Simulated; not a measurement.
**SiH3 (silyl radical): U-r2SCAN0/3-21G**

What is the vertical ionisation energy of SiH3 (silyl radical) at U-r2SCAN0/3-21G? 

The results are computed with an electronic-structure code.

53 further runs of the same task are left out: 53 set aside as unsound or not needed.

**Experimental background.**

The silyl radical is a pyramid of $C_{3v}$ symmetry with three Si–H bonds and an unpaired electron in a silicon orbital of mixed 3s and 3p character; the values below are compiled ones from reference works. The 3p part of that orbital appears in ESR of the radical isolated in krypton, where the $^{29}\mathrm{Si}$ anisotropic coupling constant $B$ has a magnitude of $24$ G [5]. The isotropic $^{1}\mathrm{H}$ coupling of the matrix-trapped radical is $8.1$ G [6]. In krypton the radical rotates, and the observed $g_\perp = 2.005$ and $g_\parallel = 2.007$ [5] are motional averages, not the principal values of a fixed molecule.

The pyramid inverts through a planar form, and its umbrella mode $\nu_2$ ($A_1$) lies at $727.9\ \mathrm{cm^{-1}}$ in the gas [4]. This is an anharmonic interval in a double-well potential, so a harmonic frequency computed at the pyramidal minimum should lie above it.

For the energy of the bonds, the enthalpy of formation of the gas at $298$ K is given as $205.4 \pm 13$ kJ/mol [1] and as $200.4 \pm 2.5$ kJ/mol [2], which agree within their uncertainties. The $\mathrm{H_2Si{-}H}$ dissociation energy is listed as $268$ kJ/mol [3], which is low against the usual value of about $290$ kJ/mol and is doubtful as a benchmark. Adding an electron to the half-filled orbital releases $1.406$ eV, the electron affinity [3].

Sources

[1] a printed reference work, on heats of formation of free radicals
[2] a printed reference work, on enthalpies of formation of free radicals
[3] a printed reference work, on structure and properties of AH3 type molecules
[4] a printed reference work, on vibrational frequencies of pyramidal XH3 molecules
[5] a printed reference work, on ESR of matrix-isolated Group IV hydride radicals
[6] a printed reference work, on EPR hyperfine couplings of small inorganic radicals

This is context; the session makes no direct comparison.

**1. Starting point**

SiH3 has 4 atoms, charge 0, and is taken as a doublet. SMILES: `[SiH3]`. Geometry: relaxed at PBE0-D4/def2-TZVP.

Bond lengths: Si1–H2 1.486 Å, Si1–H3 1.486 Å, Si1–H4 1.486 Å. Angles: H2–Si1–H3 111.2°, H2–Si1–H4 111.2°, H3–Si1–H4 111.2°.

**2. A single-point energy at U-r2SCAN0/3-21G**

job.yaml

```yaml
crystal:
  periodic: [false, false, false]
  atoms:
    - {symbol: Si, position_ang: [0.293780, -0.026900, -0.164030]}
    - {symbol: H, position_ang: [0.559150, 0.665300, 1.123900]}
    - {symbol: H, position_ang: [-0.224040, -1.401650, 0.060130]}
    - {symbol: H, position_ang: [-0.628890, 0.763250, -1.019990]}
basis:
  gaussian:
    orbitals: 3-21G.json
accuracy: high
hamiltonian:
  xc: {name: r2SCAN0}
magnetization:
  spin_polarized: true
  initial_magnetization: 1
```

The basis set 3-21G is read from a file made from the Basis Set Exchange's data (not shown).

Command:

```console
$ dft run job.yaml --threads 1 --pin off --max-ram 3480MiB --events-out events.jsonl --progress --plain --runs-dir runs
```

What it wrote:

```text
Warning: RAYON_NUM_THREADS=1 ignored (pool sized by the plan → 1); use --threads N
Functional definition: r2SCAN0
  name "r2SCAN0"
  parameter a = 0.25
  parameter k0 = 0.174
  parameter k1 = 0.065
  parameter a1 = 4.9479
  exchange = (1 - a)*r2scan_x(k0 = k0, k1 = k1, a1 = a1) + a*exact_x
  correlation = r2scan_c
377 factors; integrals over basis functions are off by at most 3.0e-9 eV
mean field evaluation 1: about -7881.3298 eV, gradient 2.3e0 eV
mean field evaluation 2: about -7881.3925 eV, gradient 5.0e-1 eV
mean field evaluation 4: about -7881.3886 eV, gradient 2.5e-1 eV
mean field evaluation 8: about -7881.3900 eV, gradient 3.3e-3 eV
mean field evaluation 16: about -7881.3900 eV, gradient 1.3e-7 eV
mean field -7881.38998318 eV, -289.6357396840 hartree, gradient 1.6e-8 eV, S^2 0.752977; 0 other end points of the search recorded, 0 dependent functions left out
reference -7881.38998430 eV, -289.6357397251 hartree; 9, 8 occupied and 10, 11 virtual orbitals, 377 factors
Total energy: -7881.38998430 eV, -289.6357397251 hartree
```

Wall time 3 s (1 thread of Arm Neoverse V1, shared host); peak memory 0.17 GiB.

**3. The singlet cation, same level**

molecule.yaml

```yaml
crystal:
  periodic: [false, false, false]
  atoms:
    - {symbol: Si, position_ang: [0.293780, -0.026900, -0.164030]}
    - {symbol: H, position_ang: [0.559150, 0.665300, 1.123900]}
    - {symbol: H, position_ang: [-0.224040, -1.401650, 0.060130]}
    - {symbol: H, position_ang: [-0.628890, 0.763250, -1.019990]}
basis:
  gaussian:
    orbitals: 3-21G.json
total_charge: 1
hamiltonian:
  xc: {name: r2SCAN0}
accuracy: high
```

The basis set 3-21G is read from a file made from the Basis Set Exchange's data (not shown).

Command:

```console
$ dft run molecule.yaml --threads 1 --pin off --max-ram 3480MiB --events-out events.jsonl --progress --plain --runs-dir runs
```

What it wrote, cut to the lines that bear on the results:

```text
Warning: RAYON_NUM_THREADS=1 ignored (pool sized by the plan → 1); use --threads N
[... 8 set-up lines as earlier in the session ...]
377 factors; integrals over basis functions are off by at most 3.0e-9 eV
mean field evaluation 1: about -7872.0531 eV, gradient 6.0e0 eV
mean field evaluation 2: about -7872.2239 eV, gradient 1.5e0 eV
mean field evaluation 4: about -7872.2357 eV, gradient 1.1e-2 eV
mean field evaluation 8: about -7872.2186 eV, gradient 1.7e-4 eV
mean field -7872.21857250 eV, -289.2986965582 hartree, gradient 1.7e-8 eV, S^2 0.000000; 0 other end points of the search recorded, 0 dependent functions left out
reference -7872.21857292 eV, -289.2986965734 hartree; 8, 8 occupied and 11, 11 virtual orbitals, 377 factors
Total energy: -7872.21857292 eV, -289.2986965734 hartree
```

Wall time 1.7 s (1 thread of Arm Neoverse V1, shared host); peak memory 0.11 GiB.

**4. Summary of results**

Level: U-r2SCAN0/3-21G.

| quantity | value |
| --- | --- |
| doublet SiH3: total energy | -289.63574 Eh |
| doublet SiH3: ⟨S²⟩ | 0.753 |
| singlet cation: total energy | -289.29870 Eh |
| vertical ionisation energy (to the singlet cation) | 9.171 eV |

The vertical ionisation energy comes to 9.17 eV (211 kcal/mol). 
